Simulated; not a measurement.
# Yb (fcc type): how the settings move a single-point run

How sensitive is a single-point run of Yb (fcc type) to its settings? A reference run comes first, then one run with altered input.

Computed with an electronic-structure code (reference: DFT, r2SCAN, PAW with the program's default frozen-core files, scalar-relativistic, unless a step's input says otherwise).

1 further run of the same task is left out (set aside as unsound or not needed).

### 1 The structure to begin with

It takes space group Fm-3m (No. 225, cubic). Conventional cell: a = 5.223 Å, b = 5.223 Å, c = 5.223 Å, α = 90.00°, β = 90.00°, γ = 90.00°. Around Yb (site symmetry m-3m) lie 12 Yb at 3.69 Å.

As a file:

```
CELL_PARAMETERS angstrom
0.00000 2.61128 2.61128
2.61128 0.00000 2.61128
2.61128 2.61128 0.00000
ATOMIC_POSITIONS crystal
Yb 0.00000 0.00000 0.00000
```

### 2 Baseline

File input.yaml:

```yaml
crystal:
  lattice:
    - [0.0, 2.6112793414, 2.6112793414]
    - [2.6112793414, 0.0, 2.6112793414]
    - [2.6112793414, 2.6112793414, 0.0]
  atoms:
    - { symbol: Yb, position: [0.0, 0.0, 0.0] }
kpoints:
  mp_grid: { grid: [13, 13, 13] }
  band_path:
    path:
      - [0.0, 0.0, 0.0]
      - [0.5, 0.0, 0.5]
      - [0.625, 0.25, 0.625]
      - [0.375, 0.375, 0.75]
      - [0.0, 0.0, 0.0]
      - [0.5, 0.5, 0.5]
      - [0.5, 0.25, 0.75]
      - [0.5, 0.0, 0.5]
    npoints: 5
scf:
  occupations: { method: fermi_dirac, width: 0.05 }
hamiltonian:
  xc: r2scan
  pseudopotentials: { kind: paw }
output:
  forces: true
  stress: true
  eigenvalues: true
  efg: { contact_densities: true }
```

Launch:

```console
dft run input.yaml --threads 1 --pin off --max-ram 2048MiB --backend cpu --events-out ev --progress --plain --runs-dir out
```

### 3 Variant: ecutrho_ratio 6

Changes to input.yaml since step 2:

```diff
@@ -30 +30,7 @@
   efg: { contact_densities: true }
+  write_density: true
+  write_potential: true
+  elf: true
+  volumetric_format: npy
+basis:
+  ecutrho_ratio: 6
```

Q: Predict the outcome of this session. Wanted: for each run, ending; energy change; pressure; gap; force.

As calculated:

| run | ending | energy change | pressure (GPa) | gap (eV) | force (eV/Å) | cycles | time |
| --- | --- | --- | --- | --- | --- | --- | --- |
| reference | converged | 0 | -0.2 | 0.03 | 0.00 | 12 | 12 s |
| 1: ecutrho_ratio 6 | converged | 0.0 meV/atom | -0.2 | 0.03 | 0.00 | 12 | 19 s |

Times don't compare one to one where runs were asked for different outputs or read a saved state (see the inputs); cycles may leave out searches for a lower state.

Residual by cycle in the longest SCF loop of each run; runs are numbered as in the table. The quantity is the density residual dr2, in eV.

```csv
cycle,reference,run 1
1,0.428,0.428
2,24.9,24.9
3,0.252,0.252
4,0.024,0.024
5,0.0296,0.0296
6,7.7e-4,7.8e-4
7,0.00354,0.00338
8,0.0019,0.00191
9,1.8e-4,1.6e-4
10,4.5e-5,4.8e-5
11,4.5e-6,4.9e-6
12,7.4e-8,8.0e-8
```

Changing the numerical grids leaves the energy as it was (0.0 meV/atom).

**Sources of the measured values.**

The values below are for the bulk metal and come from reference works; they serve as general checks rather than fine tests. The cubic lattice constant is 5.4848 Å at 297 K [1] and 5.481 Å at room temperature [2], a difference of 0.004 Å. Thermal expansion makes the room-temperature cell larger than a static one by roughly 0.03 Å, far more than that difference. The density is given as 6.972 g/cm³ [3], 6.977 g/cm³ [4] and 6.98 g/cm³ [5], in keeping with these cells.

The enthalpy of atomization at 298 K is 152.009 kJ/mol [7] or 152.1 kJ/mol [10]. The standard entropy at 298 K is 59.831 J/(mol K) [7], 59.9 J/(mol K) [8] or 14.31 cal/(mol K) [6]; in common units the three agree within 0.1 J/(mol K). The first carries the label alpha [7], a name now usually kept for the hexagonal low-temperature form, but the cubic form is the stable one at 298 K, so the value probably belongs to it. The heat capacity at constant pressure is 6.39 cal/(mol K) at 298.15 K [6]. The change from the β phase to the body-centred cubic γ phase, which takes place on heating to roughly 800 °C, absorbs 1.75 kJ/mol [8].

Two sublimation enthalpies need care. The value of 36.479 kcal/mol at 0 K [6] probably belongs to the hexagonal phase, which is stable at low temperature, although it lies within 1 kJ/mol of the atomization enthalpies above. The value of 155.6 kJ/mol [9] is about 3.5 kJ/mol higher than the atomization enthalpies above; the compilations differ here, and the choice between them stays open.

Sources

[1] a printed reference work, on crystal structure data of rare earth metals
[2] a printed reference work, on close-packed crystal structures of the elements
[3] a printed reference work, on nodularising agents and rare earths for cast iron
[4] a printed reference work, on physical and magnetic constants of rare-earth metals
[5] a printed reference work, on magnetic properties of rare earth metals
[6] a printed reference work, on thermochemical properties of inorganic compounds and elements
[7] a printed reference work, on thermochemical data of inorganic substances
[8] a printed reference work, on thermodynamic properties of rare-earth metals
[9] a printed reference work, on thermodynamic data of lanthanide elements and compounds
[10] a printed reference work, on atomization energies and heats of formation in teaching

Time and hardware: of two timed runs behind this, the shorter took 12 s of wall time and the longer 19 s, on one thread of Intel Xeon Platinum 8175M (Skylake/Cascade Lake). The hosts were shared, and the program was a development build.
